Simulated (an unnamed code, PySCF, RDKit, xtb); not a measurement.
**CH3Br: a search for the lowest isomer**

Given the formula CH3Br and nothing else, which arrangement of the atoms is the most stable in the gas at 298.15 K, and what are its properties?

Plan: many cheap relaxations first (GFN2-xTB), then density-functional screening, relaxation at PBE0-D3(BJ)/def2-SVP, vibrations and a final energy. The numbers are computed, not measured.

4 further runs of the same task are left out: 4 set aside as unsound or not needed.

## (1) Drawing up candidates

All bonding patterns within simple valence rules are listed by program: one Lewis structure each, at most two rings and one unusual centre or charged pair. O–O, O–halogen and N–halogen bonds and N–N–N chains are not drawn. That gives 1 candidate.

| label | SMILES | spin |
| --- | --- | --- |
| c765 | CBr | singlet |

Candidates are built by distance geometry, with a force field where one applies, in up to four conformers (letters a to d). 10 starts with atoms placed at random are added, to find patterns that the rules miss.

## (2) Cheap relaxation of all starts

All 11 starts are relaxed the same way. One of them, c432 (atoms placed at random), in full:

Input file start.xyz:

```xyz
5
c432
C      0.832400    -0.898420    -1.234130
Br    -0.031410     0.469910     0.912210
H      0.039110    -1.450160     0.901810
H      0.706690     0.256650    -0.341190
H     -1.066830     1.370660     1.098220
```

On the command line:

```
xtb start.xyz --gfn 2 --opt
```

What it wrote, cut to the lines that bear on the results:

```text
* xtb version 6.7.1
[...]
          :  # basis functions                  17          :
[...]
          :  # electrons                        14          :
[...]
          :  Hamiltonian                  GFN2-xTB          :
[...]
          :  net charge                          0          :
          :  unpaired electrons                  0          :
[...]
   *** convergence criteria satisfied after 28 iterations ***
[...]
   *** GEOMETRY OPTIMIZATION CONVERGED AFTER 55 ITERATIONS ***
[...]
   *** convergence criteria satisfied after 3 iterations ***
[...]
         ::                     SUMMARY                     ::
         :::::::::::::::::::::::::::::::::::::::::::::::::::::
         :: total energy              -7.599765624455 Eh    ::
         :: gradient norm              0.000936802824 Eh/a0 ::
         :: HOMO-LUMO gap              3.442989088366 eV    ::
         ::.................................................::
         :: SCC energy                -7.646395890245 Eh    ::
         :: -> isotropic ES            0.005075016392 Eh    ::
         :: -> anisotropic ES          0.002445988160 Eh    ::
         :: -> anisotropic XC          0.002635398196 Eh    ::
         :: -> dispersion             -0.001605753698 Eh    ::
         :: repulsion energy           0.046630265790 Eh    ::
         :: add. restraining           0.000000000000 Eh    ::
         :: total charge               0.000000000000 e     ::
         :::::::::::::::::::::::::::::::::::::::::::::::::::::
[...]
         7        2.0000           -0.3489427              -9.4952 (HOMO)
         8                         -0.2224152              -6.0522 (LUMO)
[...]
     #   Z          covCN         q      C6AA      α(0)
     1   6          2.770    -0.136    31.453     9.185
     2  35          1.778    -0.064   186.794    22.037
     3   1          0.928     0.022     2.704     2.571
     4   1          0.928     0.022     2.705     2.572
     5   1          0.853     0.156     1.363     1.829
[...]
     #   Z sym  total        # sym  WBO       # sym  WBO       # sym  WBO
 ---------------------------------------------------------------------------
     1   6      3.385 --     2      1.254     4      0.971     3      0.971
                             5      0.190
     2  35      2.076 --     1      1.254     5      0.776
     3   1      1.000 --     1      0.971
     4   1      1.000 --     1      0.971
     5   1      0.976 --     2      0.776     1      0.190
 ---------------------------------------------------------------------------
[...]
molecular dipole:
                 x           y           z       tot (Debye)
 q only:       -0.074       0.512       0.475
   full:        0.335       0.746       0.869       3.033
molecular quadrupole (traceless):
[...]
          | TOTAL ENERGY               -7.599765624455 Eh   |
          | GRADIENT NORM               0.000936802824 Eh/α |
          | HOMO-LUMO GAP               3.442989088366 eV   |
           -------------------------------------------------
[...]
```

## (3) Distinct minima at GFN2-xTB

11 of the 11 relaxations converged; 6 ended on a minimum already found. 5 distinct structures remain:

| label | start | SMILES after | spin | energy (kcal/mol) | note |
| --- | --- | --- | --- | --- | --- |
| c765a | drawn and random | CBr | singlet | 0.0 |  |
| c205 | random | [CH2][BrH] ‡ | singlet | 88.7 |  |
| c699 | random | [CH2][BrH] ‡ | singlet | 91.5 |  |
| c776 | random | [CH]Br.[H][H] | singlet | 109.9 | fell apart |
| c306 | random | [CH][BrH].[H] ‡ | singlet | 189.4 | fell apart |

‡ marks the bonded skeleton alone, with all bonds drawn single: no Lewis structure was assigned that passes a check against the bond lengths.

## (4) Single points on the low minima

A choice of the minima (the low ones first, few conformers of a pattern, up to a cap) and the lowest that fell apart get a single point at r2SCAN-D4/def2-SVP on the tight-binding geometry, and one at HF/STO-3G for comparison. The lowest singlets are also tried as triplets at the same geometry (label ending in t). The first, c765a:

Input file input.yaml:

```yaml
crystal:
  periodic: [false, false, false]
  atoms:
    - {symbol: C, position_ang: [-0.899235, 0.254511, -0.084545]}
    - {symbol: Br, position_ang: [-2.133879, -0.221947, -1.499375]}
    - {symbol: H, position_ang: [-0.345917, -0.636738, 0.193070]}
    - {symbol: H, position_ang: [-1.476333, 0.627863, 0.755262]}
    - {symbol: H, position_ang: [-0.230670, 1.020566, -0.463405]}
basis:
  gaussian: {orbitals: def2-SVP}
hamiltonian: {xc: r2scan, dispersion: d4}
scf: {lower_state_search: "off"}
```

On the command line:

```
dft run input.yaml --threads 1 --pin off --max-ram 2610MiB --events-out events.jsonl --progress --plain --runs-dir runs
```

What it wrote, cut to the lines that bear on the results:

```text
Warning: RAYON_NUM_THREADS=1 ignored (pool sized by the plan → 1); use --threads N
Functional definition: r2SCAN
  name "r2SCAN"
[...]
677 factors; their error is unknown
[...]
mean field -71121.99811466 eV, -2613.6852224921 hartree, gradient 6.3e-6 eV, S^2 0.000000; 0 other end points of the search recorded, 0 dependent functions left out
reference -71121.99812070 eV, -2613.6852227139 hartree; 22, 22 occupied and 39, 39 virtual orbitals, 677 factors
Total energy: -71122.01010633 eV, -2613.6856631778 hartree
Checks for a lower state left out: stability, starts, cluster_reference, orbital_swaps, neighbouring_geometries, increment
```

Wall time 1.3 s (1 thread of Arm Neoverse V2, shared host).

Relative energies in kcal/mol, each column from its lowest structure that stays in one piece:

| label | SMILES | spin | GFN2-xTB | HF/STO-3G | r2SCAN-D4/def2-SVP |
| --- | --- | --- | --- | --- | --- |
| c765a | CBr | singlet | 0.0 | 0.0 | 0.0 |
| c699 | [CH2][BrH] ‡ | singlet | 91.5 | 160.2 | 92.4 |
| c205 | [CH2][BrH] ‡ | singlet | 88.7 | 147.0 | 100.9 |
| c776 | [CH]Br.[H][H] | singlet | 109.9 | 131.1 | 114.1 |
| c765at | CBr | triplet | – | – | 134.5 |
| c699t | [CH2][BrH] ‡ | triplet | – | – | 137.9 |

‡ marks the bonded skeleton alone, with all bonds drawn single: no Lewis structure was assigned that passes a check against the bond lengths.

## (5) Refinement at PBE0-D3(BJ)/def2-SVP

3 candidates are relaxed at PBE0-D3(BJ)/def2-SVP (chosen among the lowest in one piece). The first, c765a:

Input file input.yaml:

```yaml
crystal:
  periodic: [false, false, false]
  atoms:
    - symbol: C
      position_ang: [-0.899235, 0.254511, -0.084545]
    - symbol: Br
      position_ang: [-2.133879, -0.221947, -1.499375]
    - symbol: H
      position_ang: [-0.345917, -0.636738, 0.193070]
    - symbol: H
      position_ang: [-1.476333, 0.627863, 0.755262]
    - symbol: H
      position_ang: [-0.230670, 1.020566, -0.463405]
basis:
  gaussian: {orbitals: def2-SVP}
magnetization: {spin_polarized: false, initial_magnetization: 0}
hamiltonian: {xc: {name: PBE0}, dispersion: d3bj}
scf: {lower_state_search: off}
relax: {f_tol: 0.003}
```

On the command line:

```
dft run input.yaml --threads 1 --pin off --max-ram 2610MiB --events-out events.jsonl --progress --plain --runs-dir runs
```

What it wrote, cut to the lines that bear on the results:

```text
Warning: RAYON_NUM_THREADS=1 ignored (pool sized by the plan → 1); use --threads N
[...]
Functional definition: PBE0
  name "PBE0"
[...]
653 factors; integrals over basis functions are off by at most 2.5e-4 eV
[...]
mean field -71113.50570822 eV, -2613.3731323118 hartree, gradient 8.2e-6 eV, S^2 0.000000; 0 other end points of the search recorded, 0 dependent functions left out
[...]
reference -71113.50572780 eV, -2613.3731330311 hartree; 22, 22 occupied and 39, 39 virtual orbitals, 653 factors
relax step   1: F+E_penalty+E_count = -71113.56093703 eV  Δ(F+E_penalty+E_count) = +0.000e0 eV  max|allowed force component| = 3.497e-1 eV/Å  Δτ_max = 0.0000 Å  (11 SCF iters, accepted)
[...]
relax step   4: F+E_penalty+E_count = -71113.56730738 eV  Δ(F+E_penalty+E_count) = -2.117e-4 eV  max|allowed force component| = 3.401e-3 eV/Å  Δτ_max = 0.0032 Å  (12 SCF iters, accepted)
[...]
relax step   5: F+E_penalty+E_count = -71113.56730802 eV  Δ(F+E_penalty+E_count) = -6.379e-7 eV  max|allowed force component| = 4.556e-4 eV/Å  Δτ_max = 0.0002 Å  (8 SCF iters, accepted)
Total energy: -71113.56732767 eV, -2613.3753967846 hartree
Atom 0 at    -0.903851     0.252535    -0.089902 Å, force    -0.000232    -0.000060    -0.000262 eV/Å
Atom 1 at    -2.133552    -0.221364    -1.499038 Å, force     0.000396     0.000137     0.000456 eV/Å
Atom 2 at    -0.341653    -0.643623     0.195573 Å, force    -0.000095     0.000057    -0.000077 eV/Å
Atom 3 at    -1.481049     0.630330     0.761434 Å, force     0.000022    -0.000051    -0.000120 eV/Å
Atom 4 at    -0.225929     1.026378    -0.467060 Å, force    -0.000090    -0.000083     0.000004 eV/Å
Dipole moment:     0.240868     0.092826     0.276015 e Å
Checks for a lower state left out: stability, starts, cluster_reference, orbital_swaps, neighbouring_geometries, increment
```

Run time: 5.4 s. Hardware: 1 thread of Arm Neoverse V2, shared host.

Energy change by step (eV): 0.0000, -0.0058, -0.0062, -0.0064, -0.0064.

After the run. Bond lengths: C1–Br2 1.929 Å, C1–H3 1.096 Å, C1–H4 1.096 Å, C1–H5 1.096 Å. Angles: Br2–C1–H3 108.4°, Br2–C1–H4 108.4°, Br2–C1–H5 108.4°, H3–C1–H4 110.5°, H3–C1–H5 110.5°, H4–C1–H5 110.5°.

## (6) Ranking at PBE0-D3(BJ)/def2-SVP

| label | spin | r2SCAN-D4/def2-SVP (kcal/mol) | PBE0-D3(BJ)/def2-SVP, relaxed (kcal/mol) | time |
| --- | --- | --- | --- | --- |
| c765a | singlet | 0.0 | 0.0 | 5.4 s |
| c699 | singlet | 92.4 | 94.5 | 7.8 s |
| c205 | singlet | 100.9 | 101.1 | 11 s |

c765a: Bond lengths: C1–Br2 1.929 Å, C1–H3 1.096 Å, C1–H4 1.096 Å, C1–H5 1.096 Å. Angles: Br2–C1–H3 108.4°, Br2–C1–H4 108.4°, Br2–C1–H5 108.4°, H3–C1–H4 110.5°, H3–C1–H5 110.5°, H4–C1–H5 110.5°.

c699: Bond lengths: C1–Br2 1.842 Å, C1–H3 1.096 Å, C1–H4 1.096 Å, Br2–H5 1.549 Å. Angles: C1–Br2–H5 121.5°, Br2–C1–H3 110.3°, Br2–C1–H4 110.3°, H3–C1–H4 115.0°.

c205: Bond lengths: C1–Br2 1.965 Å, C1–H3 1.105 Å, C1–H4 1.105 Å, Br2–H5 1.459 Å. Angles: C1–Br2–H5 101.5°, Br2–C1–H3 99.4°, Br2–C1–H4 99.4°, H3–C1–H4 109.3°.

## (7) Harmonic analysis of the finalists

The lowest few in one piece go on as finalists. Harmonic vibrations at PBE0-D3(BJ)/def2-SVP test each finalist and give the zero-point energy and the thermal terms. The first, c765a:

Input file input.yaml:

```yaml
crystal:
  periodic: [false, false, false]
  atoms:
    - {symbol: C, position_ang: [-0.903851, 0.252535, -0.089902]}
    - {symbol: Br, position_ang: [-2.133552, -0.221364, -1.499038]}
    - {symbol: H, position_ang: [-0.341653, -0.643623, 0.195573]}
    - {symbol: H, position_ang: [-1.481049, 0.630330, 0.761434]}
    - {symbol: H, position_ang: [-0.225929, 1.026378, -0.467060]}
basis:
  gaussian:
    orbitals: def2-SVP
hamiltonian:
  xc: pbe0
  dispersion: d3bj
scf:
  lower_state_search: off
phonons: {}
```

On the command line:

```
dft run input.yaml --threads 1 --pin off --max-ram 2610MiB --events-out events.jsonl --progress --plain --runs-dir runs
```

What it wrote, cut to the lines that bear on the results:

```text
Warning: RAYON_NUM_THREADS=1 ignored (pool sized by the plan → 1); use --threads N
[... 2 set-up lines as earlier in the session ...]
[...]
653 factors; integrals over basis functions are off by at most 2.6e-4 eV
[...]
mean field -71113.51209175 eV, -2613.3733669022 hartree, gradient 8.7e-6 eV, S^2 0.000000; 0 other end points of the search recorded, 0 dependent functions left out
[...]
reference -71113.51211140 eV, -2613.3733676243 hartree; 22, 22 occupied and 39, 39 virtual orbitals, 653 factors
[...]
653 factors; integrals over basis functions are off by at most 2.6e-4 eV
[...]
mean field -71113.51198873 eV, -2613.3733631160 hartree, gradient 1.9e-6 eV, S^2 0.000000; 0 other end points of the search recorded, 0 dependent functions left out
[...]
reference -71113.51200837 eV, -2613.3733638378 hartree; 22, 22 occupied and 39, 39 virtual orbitals, 653 factors
[...]
reference -71113.51203936 eV, -2613.3733649767 hartree; 22, 22 occupied and 39, 39 virtual orbitals, 653 factors
Total energy: -71113.56732771 eV, -2613.3753967863 hartree
Atom 0 at    -0.903851     0.252535    -0.089902 Å, force    -0.000222    -0.000090    -0.000255 eV/Å
Atom 1 at    -2.133552    -0.221364    -1.499038 Å, force     0.000393     0.000137     0.000446 eV/Å
Atom 2 at    -0.341653    -0.643623     0.195573 Å, force    -0.000104     0.000076    -0.000082 eV/Å
Atom 3 at    -1.481049     0.630330     0.761434 Å, force     0.000020    -0.000045    -0.000107 eV/Å
Atom 4 at    -0.225929     1.026378    -0.467060 Å, force    -0.000087    -0.000079    -0.000002 eV/Å
Dipole moment:     0.240868     0.092826     0.276015 e Å
Vibrations: 637.63 960.60 960.61 1320.63 1447.66 1447.68 3095.49 3227.52 3227.55 cm⁻¹, zero-point energy 1.012043 eV
Checks for a lower state left out: stability, starts, cluster_reference, orbital_swaps, neighbouring_geometries, increment
```

Wall time 17 s (1 thread of Arm Neoverse V2, shared host).

## (8) Thermal terms of the finalists

At 298.15 K and 1 atm, ideal gas, rigid rotor and harmonic oscillator:

| label | SMILES | spin | point group | lowest mode (cm⁻¹) | zero-point (kcal/mol) | G − E (kcal/mol) |
| --- | --- | --- | --- | --- | --- | --- |
| c765a | CBr | singlet | C3v | 638 | 23.3 | 8.4 |
| c699 | [CH2][BrH] ‡ | singlet | Cs | 475 | 19.1 | 3.5 |
| c205 | [CH2][BrH] ‡ | singlet | Cs | 224 | 19.1 | 3.1 |

‡ marks the bonded skeleton alone, with all bonds drawn single: no Lewis structure was assigned that passes a check against the bond lengths.

## (9) Energies at the top level

Single points at CCSD(T)/def2-TZVPP on the refined geometries decide the order.

c765a, CCSD(T)/def2-TZVPP:

Input file input.yaml:

```yaml
crystal:
  periodic: [false, false, false]
  atoms:
    - symbol: C
      position_ang: [-0.903851, 0.252535, -0.089902]
    - symbol: Br
      position_ang: [-2.133552, -0.221364, -1.499038]
    - symbol: H
      position_ang: [-0.341653, -0.643623, 0.195573]
    - symbol: H
      position_ang: [-1.481049, 0.630330, 0.761434]
    - symbol: H
      position_ang: [-0.225929, 1.026378, -0.467060]
basis:
  gaussian: {orbitals: def2-TZVPP}
correlation: {method: ccsd_t, frozen_orbitals: {Br: 9, H: 0, C: 1}}
```

On the command line:

```
dft run input.yaml --threads 1 --pin off --max-ram 2610MiB --events-out events.jsonl --progress --plain --runs-dir runs
```

What it wrote, cut to the lines that bear on the results:

```text
Warning: RAYON_NUM_THREADS=1 ignored (pool sized by the plan → 1); use --threads N
Functional definition: HF
  name "HF"
[...]
740 factors; integrals over basis functions are off by at most 9.1e-4 eV
[...]
mean field -71077.38818799 eV, -2612.0458379246 hartree, gradient 1.3e-6 eV, S^2 0.000000; 0 other end points of the search recorded, 0 dependent functions left out
10 core orbitals not correlated: weight in the atoms' cores, before any rotation towards them, 1.000 or more for the frozen orbitals, at most 0.000 for the correlated occupied ones
reference -71077.38818799 eV, -2612.0458379246 hartree; 12, 12 occupied and 99, 99 virtual orbitals, 740 factors
second order -12.51576335 eV of doubles, -0.00000000 eV of singles
cycle   1  -12.72915978 eV  change   -2.1e-1 eV  update   6.4e-2
[...]
cycle   8  -13.05992506 eV  change   -1.6e-5 eV  update   1.1e-5
perturbative correction -0.44935518 eV, -0.0165134985 hartree
Total energy: -71090.89746824 eV, -2612.5422948168 hartree
```

Run time: 8.1 s. Hardware: 1 thread of Arm Neoverse V2, shared host; peak memory 0.44 GiB.

## (10) c699 at CCSD(T)/def2-TZVPP

Input file input.yaml:

```yaml
crystal:
  periodic: [false, false, false]
  atoms:
    - {symbol: C, position_ang: [0.202304, 1.426350, 0.078815]}
    - {symbol: Br, position_ang: [0.275362, -0.357734, -0.373981]}
    - {symbol: H, position_ang: [1.155702, 1.747022, 0.514427]}
    - {symbol: H, position_ang: [-0.139780, 2.021626, -0.775704]}
    - {symbol: H, position_ang: [1.248023, -0.878653, -1.460557]}
basis:
  gaussian:
    orbitals: def2-TZVPP
correlation:
  method: ccsd_t
  frozen_orbitals: {Br: 9, H: 0, C: 1}
```

On the command line:

```
dft run input.yaml --threads 1 --pin off --max-ram 2610MiB --events-out events.jsonl --progress --plain --runs-dir runs
```

What it wrote, cut to the lines that bear on the results:

```text
Warning: RAYON_NUM_THREADS=1 ignored (pool sized by the plan → 1); use --threads N
[... 2 set-up lines as earlier in the session ...]
[...]
743 factors; integrals over basis functions are off by at most 8.8e-4 eV
[...]
mean field -71072.76969722 eV, -2611.8761115193 hartree, gradient 5.3e-6 eV, S^2 0.000000; 0 other end points of the search recorded, 0 dependent functions left out
10 core orbitals not correlated: weight in the atoms' cores, before any rotation towards them, 1.000 or more for the frozen orbitals, at most 0.000 for the correlated occupied ones
reference -71072.76969722 eV, -2611.8761115193 hartree; 12, 12 occupied and 99, 99 virtual orbitals, 743 factors
second order -12.96485313 eV of doubles, -0.00000000 eV of singles
cycle   1  -13.07597566 eV  change   -1.1e-1 eV  update   8.7e-2
[...]
cycle  12  -13.50421402 eV  change    5.2e-6 eV  update   4.9e-6
perturbative correction -0.56305560 eV, -0.0206919118 hartree
Total energy: -71086.83696684 eV, -2612.3930741427 hartree
```

Run time: 20 s. Hardware: 1 thread of Arm Neoverse V2, shared host; peak memory 0.54 GiB.

## (11) Free energies and the winner

Energies in kcal/mol from c765a; G adds the thermal terms to the CCSD(T)/def2-TZVPP energy. The columns left of the relaxed level are at the tight-binding geometries.

| label | SMILES | spin | GFN2-xTB | HF/STO-3G | r2SCAN-D4/def2-SVP | PBE0-D3(BJ)/def2-SVP | HF/def2-TZVPP | MP2/def2-TZVPP | CCSD(T)/def2-TZVPP | G | share at equilibrium | T1 |
| --- | --- | --- | --- | --- | --- | --- | --- | --- | --- | --- | --- | --- |
| c765a | CBr | singlet | 0.0 | 0.0 | 0.0 | 0.0 | 0.0 | 0.0 | 0.0 | 0.0 | 100.0 % | 0.007 |
| c699 | [CH2][BrH] ‡ | singlet | 91.5 | 160.2 | 92.4 | 94.5 | 106.5 | 96.1 | 93.6 | 88.7 | < 0.1 % | 0.016 |
| c205 | [CH2][BrH] ‡ | singlet | 88.7 | 147.0 | 100.9 | 101.1 | 104.1 | 99.9 | 97.3 | 92.1 | < 0.1 % | 0.013 |

‡ marks the bonded skeleton alone, with all bonds drawn single: no Lewis structure was assigned that passes a check against the bond lengths.

Lowest found: c765a, `CBr`, a singlet of point group C3v. Bond lengths: C1–Br2 1.929 Å, C1–H3 1.096 Å, C1–H4 1.096 Å, C1–H5 1.096 Å. Angles: Br2–C1–H3 108.4°, Br2–C1–H4 108.4°, Br2–C1–H5 108.4°, H3–C1–H4 110.5°, H3–C1–H5 110.5°, H4–C1–H5 110.5°.

```xyz
5

C    -0.9039    0.2525   -0.0899
Br   -2.1336   -0.2214   -1.4990
H    -0.3417   -0.6436    0.1956
H    -1.4810    0.6303    0.7614
H    -0.2259    1.0264   -0.4671
```

## (12) Density, orbitals and dipole (PBE0/def2-TZVPD)

Input file input.yaml:

```yaml
crystal:
  periodic: [false, false, false]
  atoms:
    - symbol: C
      position_ang: [-0.903851, 0.252535, -0.089902]
    - symbol: Br
      position_ang: [-2.133552, -0.221364, -1.499038]
    - symbol: H
      position_ang: [-0.341653, -0.643623, 0.195573]
    - symbol: H
      position_ang: [-1.481049, 0.630330, 0.761434]
    - symbol: H
      position_ang: [-0.225929, 1.026378, -0.467060]
basis:
  gaussian:
    orbitals: def2-TZVPD
output: {forces: true, orbitals: {seedname: orbitals}}
hamiltonian:
  xc: {name: PBE0}
magnetization:
  spin_polarized: false
```

On the command line:

```
dft run input.yaml --threads 1 --pin off --max-ram 2610MiB --events-out events.jsonl --progress --plain --runs-dir runs
```

What it wrote, cut to the lines that bear on the results:

```text
Warning: RAYON_NUM_THREADS=1 ignored (pool sized by the plan → 1); use --threads N
[... 2 set-up lines as earlier in the session ...]
[...]
799 factors; their error is unknown
[...]
mean field -71123.27725852 eV, -2613.7322301618 hartree, gradient 3.9e-5 eV, S^2 0.000000; 0 other end points of the search recorded, 0 dependent functions left out
[...]
reference -71123.27729103 eV, -2613.7322313563 hartree; 22, 22 occupied and 99, 99 virtual orbitals, 799 factors
Total energy: -71123.27729103 eV, -2613.7322313563 hartree
Atom 0 at    -0.903851     0.252535    -0.089902 Å, force     0.259364     0.099949     0.297208 eV/Å
Atom 1 at    -2.133552    -0.221364    -1.499038 Å, force    -0.001120    -0.000449    -0.001289 eV/Å
Atom 2 at    -0.341653    -0.643623     0.195573 Å, force    -0.181415     0.240947    -0.107669 eV/Å
Atom 3 at    -1.481049     0.630330     0.761434 Å, force     0.136880    -0.114910    -0.265700 eV/Å
Atom 4 at    -0.225929     1.026378    -0.467060 Å, force    -0.213709    -0.225537     0.077450 eV/Å
Dipole moment:     0.249986     0.096339     0.286463 e Å
```

It took 3.3 s on 1 thread of Arm Neoverse V2, shared host.

(Part 1 of 2 ends here.)
